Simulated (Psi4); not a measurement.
# A workflow on S2O (Disulfur monoxide)

We compute a structure relaxation (PBE0-D3(BJ)/STO-3G), then vibrational wavenumbers, then a single-point energy (SCS-MP2/aug-cc-pVDZ) of S2O (Disulfur monoxide). 

The calculation is run with Psi4 1.11.

**Experimental background.**

The species is the bent gas-phase molecule with the atom order S–S–O; all the values are compiled ones from reference works. Its geometry comes from infrared and microwave spectroscopy and is given under several definitions of structure, which treat zero-point vibration differently and so need not coincide. The S–O distance is 1.45621 ± 0.00013 Å as the equilibrium value r_e, 1.4554 ± 0.0003 Å in the mass-dependent structure r_m^ρ, 1.4586 ± 0.0019 Å in the substitution structure r_s and 1.457 ± 0.015 Å in the effective structure r_0 [4]. These span about 0.003 Å, and the gap of 0.0008 Å between r_e and r_m^ρ exceeds their combined uncertainties. For comparison with a computed energy minimum, r_e is the appropriate S–O distance, since the other three are not defined at the minimum. The S–S distance is 1.8840 ± 0.0002 Å (r_m^ρ), 1.8852 ± 0.0022 Å (r_s) and 1.887 ± 0.012 Å (r_0) [4], three values that agree within their uncertainties. Of these, r_m^ρ is designed to approximate the equilibrium distance most closely, but the S–O results show that it can depart from r_e by more than its quoted error. The S–S–O angle depends little on the definition: it is 117.876 ± 0.004° at equilibrium, 117.89 ± 0.01° for r_m^ρ, 117.91 ± 0.17° for r_s and 118.01 ± 0.43° for r_0 [4], while another compilation gives an r_0 angle of 118° [3].

The rotational constants from rotational spectroscopy, in the A-reduction, are A = 41915.44 MHz, B = 5059.1 MHz and C = 4507.16 MHz [6]. A second compilation lists A₀ = 1.398 cm⁻¹, B₀ = 0.169 cm⁻¹ and C₀ = 0.150 cm⁻¹ for the ground vibrational level [3], and the two sets agree after conversion of units, to the digits given. With B and C close together and A much larger, the molecule is a near-prolate asymmetric top. The total electric dipole moment is 1.47 D [5]. The first ionisation energy of the SSO isomer is 10.584 ± 0.005 eV [2]. The enthalpy of formation of the ideal gas from the elements at 0 K is −12.75 ± 0.25 kcal/mol [1]. This enthalpy includes the molecule's zero-point energy, roughly 3 kcal/mol, which has to be added to a static electronic energy, with the corresponding terms for the elements, before the two are compared.

Sources

[1] a printed reference work, on enthalpies of formation of small gas molecules
[2] a printed reference work, on ionisation energies of gas-phase atoms and small molecules
[3] a printed reference work, on rotational constants and geometry of small molecules
[4] a printed reference work, on Structures of small inorganic molecules from spectroscopy
[5] a printed reference work, on electric dipole moments of small molecules
[6] a printed reference work, on rotational and centrifugal distortion constants of asymmetric rotors

This is context; the session makes no direct comparison.

### Step 1. The system as given

The species is S2O (3 atoms), meant as a singlet with charge 0. SMILES: `O=S=S`. The shape is that of a PBE0-D4/def2-TZVP optimisation. The run starts from this shape.

Bond lengths: O1–S2 1.453 Å, S2–S3 1.880 Å. Angles: O1–S2–S3 117.8°.

### Step 2. A geometry optimisation at PBE0-D3(BJ)/STO-3G (density fitting) (run 1)

Contents of input.dat:

```
memory 1.6 GB

molecule geom {
  0 1
  O      0.451630     1.204020     0.493170
  S      0.529120    -0.205510     0.148940
  S     -0.980740    -0.998510    -0.642110
}

set {
  basis        STO-3G
  geom_maxiter 60
}

result = opt('pbe0-d3bj')
```

Run with:

```
$ psi4 -n 1 input.dat output.dat
```

output.dat:

```text
Psi4 1.11 release

gradient() will perform analytic gradient computation.

   => Loading Basis Set <=

    Name: STO-3G
    Role: ORBITAL
    Keyword: BASIS

   => PBE0-D3(BJ): Empirical Dispersion <=

        s6 =       1.000000
        s8 =       1.217700
        a1 =       0.414500
        a2 =       4.859300

         ---------------------------------------------------------
                                   SCF
                              RKS Reference
                        1 Threads,   1525 MiB Core
         ---------------------------------------------------------

  ==> Geometry <==

    Molecular point group: cs
    Full point group: Cs

    Geometry (in Angstrom), charge = 0, multiplicity = 1:

       Center              X                  Y                   Z               Mass
    ------------   -----------------  -----------------  -----------------  -----------------
         O            0.718174649158     1.488314067106     0.000000000000    15.994914619570
         S            0.666947105629     0.036195080010     0.000000000000    31.972071174400
         S           -1.026233876028    -0.780765436451     0.000000000000    31.972071174400

  Running in cs symmetry.

  Rotational constants: A =      1.39751  B =      0.17021  C =      0.15173 [cm^-1]
  Rotational constants: A =  41896.19182  B =   5102.65532  C =   4548.66107 [MHz]
  Nuclear repulsion =  142.341724241183556

  Charge       = 0
  Multiplicity = 1
  Electrons    = 40
  Nalpha       = 20
  Nbeta        = 20

  ==> Algorithm <==

  SCF Algorithm Type is DF.
  DIIS enabled.
  MOM disabled.
  Fractional occupation disabled.
  Guess Type is SAD.
  Energy threshold   = 1.00e-08
  Density threshold  = 1.00e-08
  Integral threshold = 1.00e-12

  ==> Primary Basis <==

  Basis Set: STO-3G
    Blend: STO-3G
    Number of shells: 13
    Number of basis functions: 23
    Number of Cartesian functions: 23
    Spherical Harmonics?: true
    Max angular momentum: 1

  ==> DFT Potential <==

   => LibXC <=

    Version 7.1.2

   => Composite Functional: PBE0-D3BJ2B <=

    PBE0-d3bj2b Hyb-GGA Exchange-Correlation Functional

    Deriv               =              1
    GGA                 =           TRUE
    Meta                =          FALSE

    Exchange Hybrid     =           TRUE
    MP2 Hybrid          =          FALSE

   => Exchange Functionals <=

    0.7500   Perdew, Burke & Ernzerhof

   => Exact (HF) Exchange <=

    0.2500               HF

   => Correlation Functionals <=

    1.0000   Perdew, Burke & Ernzerhof

   => LibXC Density Thresholds  <==

    XC_HYB_GGA_XC_PBEH:  1.00E-15

   => Molecular Quadrature <=

    Radial Scheme          =       TREUTLER
    Pruning Scheme         =           NONE
    Nuclear Scheme         =       TREUTLER

    Blocking Scheme        =         OCTREE
    BS radius alpha        =              1
    Pruning alpha          =              1
    Radial Points          =             75
    Spherical Points       =            302
    Total Points           =          59653
    Total Blocks           =            515
    Max Points             =            256
    Max Functions          =             22
    Weights Tolerance      =       1.00E-15

   => Loading Basis Set <=

    Name: (STO-3G AUX)
    Role: JKFIT
    Keyword: DF_BASIS_SCF

  ==> Integral Setup <==

  DFHelper Memory: AOs need 0.002 GiB; user supplied 1.088 GiB.
  SCF_SUBTYPE=INCORE selected. In-core MEM_DF algorithm will be used.
  Using in-core AOs.

  ==> MemDFJK: Density-Fitted J/K Matrices <==

    J tasked:                   Yes
    K tasked:                   Yes
    wK tasked:                   No
    Memory [MiB]:              1114
    Algorithm:                 Core
    Schwarz Cutoff:           1E-12
    Mask sparsity (%):       4.9149
    Fitting Condition:        1E-10

   => Auxiliary Basis Set <=

  Basis Set: (STO-3G AUX)
    Blend: DEF2-UNIVERSAL-JKFIT
    Number of shells: 101
    Number of basis functions: 333
    Number of Cartesian functions: 403
    Spherical Harmonics?: true
    Max angular momentum: 4

  Cached 100.0% of DFT collocation blocks in 0.029 [GiB].

  Minimum eigenvalue in the overlap matrix is 3.2361752690E-01.
  Reciprocal condition number of the overlap matrix is 1.8115488653E-01.
    Using symmetric orthogonalization.

  ==> Pre-Iterations <==

  SCF Guess: Superposition of Atomic Densities via on-the-fly atomic UHF (no occupation information).

   -------------------------
    Irrep   Nso     Nmo
   -------------------------
     A'        18      18
     A"         5       5
   -------------------------
    Total      23      23
   -------------------------

  ==> Iterations <==

                           Total Energy        Delta E     RMS |[F,P]|

   @DF-RKS iter SAD:  -860.78916470032812   -8.60789e+02   0.00000e+00
   @DF-RKS iter   1:  -861.09977645426534   -3.10612e-01   2.51663e-02 ADIIS/DIIS
   @DF-RKS iter   2:  -860.85533941869403    2.44437e-01   4.35908e-02 ADIIS/DIIS
   @DF-RKS iter   3:  -860.96945426568288   -1.14115e-01   3.19980e-02 ADIIS/DIIS
   @DF-RKS iter   4:  -861.26207740115467   -2.92623e-01   8.57794e-03 ADIIS/DIIS
   @DF-RKS iter   5:  -861.27974895960233   -1.76716e-02   3.28667e-04 ADIIS/DIIS
   @DF-RKS iter   6:  -861.27977886921110   -2.99096e-05   4.09324e-05 DIIS
   @DF-RKS iter   7:  -861.27977924174706   -3.72536e-07   9.66195e-06 DIIS
   @DF-RKS iter   8:  -861.27977926472340   -2.29763e-08   8.24792e-07 DIIS
   @DF-RKS iter   9:  -861.27977926489200   -1.68598e-10   4.47957e-09 DIIS
  Energy and wave function converged.

  ==> Post-Iterations <==

[... 26 lines left out ...]
  @DF-RKS Final Energy:  -861.27977926489200
[... 6 lines left out ...]
    DFT Exchange-Correlation Energy =     -45.2987789861996077
[... 17 lines left out ...]
 Dipole X            :          0.3544113           -0.0060304            0.3483809
[... 113 lines left out ...]
	                                 ==> Convergence Check <==
[... 83 lines left out ...]
    Weights Tolerance      =       1.00E-15
[... 55 lines left out ...]
   @DF-RKS iter   2:  -861.29113289432917    1.67756e-02   9.43809e-03 ADIIS/DIIS
[... 3 lines left out ...]
   @DF-RKS iter   6:  -861.31343097152421   -1.29155e-07   3.03986e-06 DIIS
[... 3 lines left out ...]
   @DF-RKS iter  10:  -861.31343097398508    2.27374e-13   3.68427e-10 DIIS
[... 17 lines left out ...]
    Nuclear Repulsion Energy =            135.8392009943167409
[... 3 lines left out ...]
    Empirical Dispersion Energy =          -0.0020727862524450
[... 17 lines left out ...]
 Dipole Y            :         -0.2915501           -0.0130782           -0.3046283
[... 83 lines left out ...]
	Measures of convergence in internal coordinates in au.
[... 96 lines left out ...]
                           Total Energy        Delta E     RMS |[F,P]|
[... 4 lines left out ...]
   @DF-RKS iter   3:  -861.31574620053573   -1.08085e-03   1.37294e-03 ADIIS/DIIS
[... 3 lines left out ...]
   @DF-RKS iter   7:  -861.31624144045895   -7.82507e-10   1.97777e-07 DIIS
[... 9 lines left out ...]
    Final Occupation by Irrep:
[... 11 lines left out ...]
    Two-Electron Energy =                 513.6506351681852038
[... 3 lines left out ...]
    Total Energy =                       -861.3162414404695255
[... 57 lines left out ...]
    Weights Tolerance      =       1.00E-15
[... 48 lines left out ...]
	  Convergence Criteria     1.00e-06 *    3.00e-04 *             o    1.20e-03 *             o
[... 86 lines left out ...]
   @DF-RKS iter   1:  -861.31641124780413   -4.02814e-03   4.46482e-04 ADIIS/DIIS
[... 3 lines left out ...]
   @DF-RKS iter   5:  -861.31647266460141   -6.15562e-08   1.79836e-06 DIIS
[... 3 lines left out ...]
  Energy and wave function converged.
[... 17 lines left out ...]
    One-Electron Energy =               -1462.6484682590094053
[... 3 lines left out ...]
    VV10 Nonlocal Energy =                  0.0000000000000000
[... 17 lines left out ...]
 Dipole Z            :          0.0000000            0.0000000            0.0000000
[... 87 lines left out ...]
	   Step    Total Energy     Delta E     Max Force     RMS Force      Max Disp      RMS Disp
[... 87 lines left out ...]
   @DF-RKS iter   0:  -861.31528331391587   -8.61315e+02   5.22579e-04
[... 3 lines left out ...]
   @DF-RKS iter   4:  -861.31649614664889   -8.14652e-06   9.44674e-06 DIIS
[... 3 lines left out ...]
   @DF-RKS iter   8:  -861.31649617534674    0.00000e+00   2.32419e-09 DIIS
[... 17 lines left out ...]
    Nuclear Repulsion Energy =            133.3223943218226566
[... 3 lines left out ...]
    Empirical Dispersion Energy =          -0.0020693868076262
[... 17 lines left out ...]
 Dipole Y            :         -0.3165456           -0.0132979           -0.3298436
[... 83 lines left out ...]
	Measures of convergence in internal coordinates in au.
[... 90 lines left out ...]
                           Total Energy        Delta E     RMS |[F,P]|
[... 4 lines left out ...]
   @DF-RKS iter   3:  -861.31649837188002   -2.09608e-05   5.78801e-05 DIIS
[... 3 lines left out ...]
   @DF-RKS iter   7:  -861.31649918498454   -6.82121e-13   8.73764e-09 DIIS
[... 17 lines left out ...]
    Nuclear Repulsion Energy =            133.2876656753919065
[... 3 lines left out ...]
    Empirical Dispersion Energy =          -0.0020692923461385
[... 17 lines left out ...]
 Dipole Y            :         -0.3171102           -0.0133049           -0.3304151
[... 83 lines left out ...]
	Measures of convergence in internal coordinates in au.
[... 75 lines left out ...]
   @DF-RKS iter   0:  -861.31632584593490   -8.61316e+02   9.48412e-05
[... 3 lines left out ...]
   @DF-RKS iter   4:  -861.31649969111766   -1.28833e-07   1.65905e-06 DIIS
[... 3 lines left out ...]
  Energy and wave function converged.
[... 1 line left out ...]
  ==> Post-Iterations <==

   Electrons on quadrature grid:
      Ntotal   =   39.9999883059 ; deviation = -1.169e-05

    Orbital Energies [Eh]
    ---------------------

    Doubly Occupied:

       1Ap   -88.019590     2Ap   -87.784871     3Ap   -18.893995
       4Ap    -7.812974     5Ap    -7.609215     6Ap    -5.734742
       7Ap    -5.726408     1App   -5.725609     8Ap    -5.534869
       2App   -5.524940     9Ap    -5.513212    10Ap    -0.955225
      11Ap    -0.721259    12Ap    -0.512901    13Ap    -0.324554
      14Ap    -0.309829     3App   -0.309248    15Ap    -0.143434
       4App   -0.137471    16Ap    -0.121235

    Virtual:

       5App   -0.012102    17Ap     0.181015    18Ap     0.240983

    Final Occupation by Irrep:
             Ap   App
    DOCC [    16,    4 ]
    NA   [    16,    4 ]
    NB   [    16,    4 ]

  @DF-RKS Final Energy:  -861.31649969198543

   => Energetics <=

    Nuclear Repulsion Energy =            133.2763159777794613
    One-Electron Energy =               -1462.3292876451944267
    Two-Electron Energy =                 512.9620451971394459
    DFT Exchange-Correlation Energy =     -45.2235039460865806
    Empirical Dispersion Energy =          -0.0020692756233358
    VV10 Nonlocal Energy =                  0.0000000000000000
    Total Energy =                       -861.3164996919854275

Computation Completed

Properties will be evaluated at   0.000000,   0.000000,   0.000000 [a0]

Properties computed using the SCF density matrix

 Multipole Moments:

 ------------------------------------------------------------------------------------
     Multipole            Electronic (a.u.)      Nuclear  (a.u.)        Total (a.u.)
 ------------------------------------------------------------------------------------

 L = 1.  Multiply by 2.5417464519 to convert [e a0] to [Debye]
 Dipole X            :          0.3374525           -0.0057411            0.3317114
 Dipole Y            :         -0.3174547           -0.0133079           -0.3307626
 Dipole Z            :          0.0000000            0.0000000            0.0000000
 Magnitude           :                                                    0.4684403

 ------------------------------------------------------------------------------------

	total time  =          2 seconds =       0.03 minutes

         ------------------------------------------------------------
                                   SCF GRAD
         ------------------------------------------------------------

  ==> Geometry <==

    Molecular point group: cs
    Full point group: Cs

    Geometry (in Angstrom), charge = 0, multiplicity = 1:

       Center              X                  Y                   Z               Mass
    ------------   -----------------  -----------------  -----------------  -----------------
         O            0.683729239721     1.584873039383     0.000000000000    15.994914619570
         S            0.749366432705    -0.026604148799     0.000000000000    31.972071174400
         S           -1.091420932477    -0.766272509380     0.000000000000    31.972071174400

  Nuclear repulsion =  133.276315977779461

   => Molecular Quadrature <=

    Radial Scheme          =       TREUTLER
    Pruning Scheme         =           NONE
    Nuclear Scheme         =       TREUTLER

    Blocking Scheme        =         OCTREE
    BS radius alpha        =              1
    Pruning alpha          =              1
    Radial Points          =             75
    Spherical Points       =            302
    Total Points           =          59748
    Total Blocks           =            516
    Max Points             =            254
    Max Functions          =             22
    Weights Tolerance      =       1.00E-15

  -Total Gradient:
     Atom            X                  Y                   Z
    ------   -----------------  -----------------  -----------------
       1        0.000068613071    -0.000181905580     0.000000000000
       2        0.000077101877     0.000110075007     0.000000000000
       3       -0.000125873919    -0.000016801625     0.000000000000

	total time  =          0 seconds =       0.00 minutes

    			-----------------------------------------

    			 OPTKING 3.0: for geometry optimizations

    			        with contributions from

    			-----------------------------------------

	                            ===> Fragment 1 <==

	 Z (Atomic Numbers)          Masses                          Geom
	       8.000000            15.994915          1.29206101  2.99497599  0.00000000
	      16.000000            31.972071          1.41609733 -0.05027456  0.00000000
	      16.000000            31.972071         -2.06248665 -1.44804518  0.00000000

	 - Coordinate -           - BOHR/RAD -       - ANG/DEG -
	 R(1,2)           =         3.047776           1.612813
	 R(2,3)           =         3.748908           1.983837
	 B(1,2,3)         =         1.912164         109.558904

	        --- Internal Coordinate Step in ANG or DEG, aJ/ANG or AJ/DEG ---
	-------------------------------------------------------------------------------
	           Coordinate      Previous         Force          Change          New
	           ----------      --------        ------          ------        ------
	               R(1,2)       1.61281        0.00106        0.00014       1.61296
	               R(2,3)       1.98384       -0.00080       -0.00014       1.98370
	             B(1,2,3)     109.55890       -0.00000       -0.00202     109.55689
	-------------------------------------------------------------------------------

	                                 ==> Convergence Check <==

	Measures of convergence in internal coordinates in au.

	Criteria marked as inactive (o), active & met (*), and active & unmet ( ).

	----------------------------------------------------------------------------------------------
	   Step    Total Energy     Delta E     Max Force     RMS Force      Max Disp      RMS Disp
	----------------------------------------------------------------------------------------------
	  Convergence Criteria     1.00e-06 *    3.00e-04 *             o    1.20e-03 *             o
	----------------------------------------------------------------------------------------------
	     7    -861.31649969   -5.07e-07 *    1.29e-04 *    9.32e-05 o    2.73e-04 *    2.21e-04 o  ~
	----------------------------------------------------------------------------------------------

Next Geometry in Ang
	Fragment 1 (Ang)

	    O   0.6837052363   1.5849240121   0.0000000000
	    S   0.7493303749  -0.0266984512   0.0000000000
	    S  -1.0913608712  -0.7662291797   0.0000000000

    Final optimized geometry and variables:
    Molecular point group: cs
    Full point group: Cs

    Geometry (in Angstrom), charge = 0, multiplicity = 1:

    O            0.683729239721     1.584873039383     0.000000000000
    S            0.749366432705    -0.026604148799     0.000000000000
    S           -1.091420932477    -0.766272509380     0.000000000000

    Psi4 run time: 0:00:19.24

[set-up sections that repeat, and orbital energies of the middle runs, are left out above]
```

Standard output:

```text
Optimizer: Optimization complete!
```

It took 21 s on 1 thread of Intel Xeon Platinum 8259CL at 2.50GHz (Skylake/Cascade Lake), shared host; peak memory 0.26 GiB.

The path in brief:

```
step  energy from the first frame kept (eV)  largest force (eV/Å)
   0                                 0.0000               10.6552
   1                                -0.9157                2.5468
   2                                -0.9922                0.7751
   3                                -0.9985                0.2515
   4                                -0.9991                0.0951
   5                                -0.9992                0.0374
   6                                -0.9992                0.0100
```

After the run. Bond lengths: O1–S2 1.613 Å, S2–S3 1.984 Å. Angles: O1–S2–S3 109.6°.

(Part 1 of 2 ends here.)
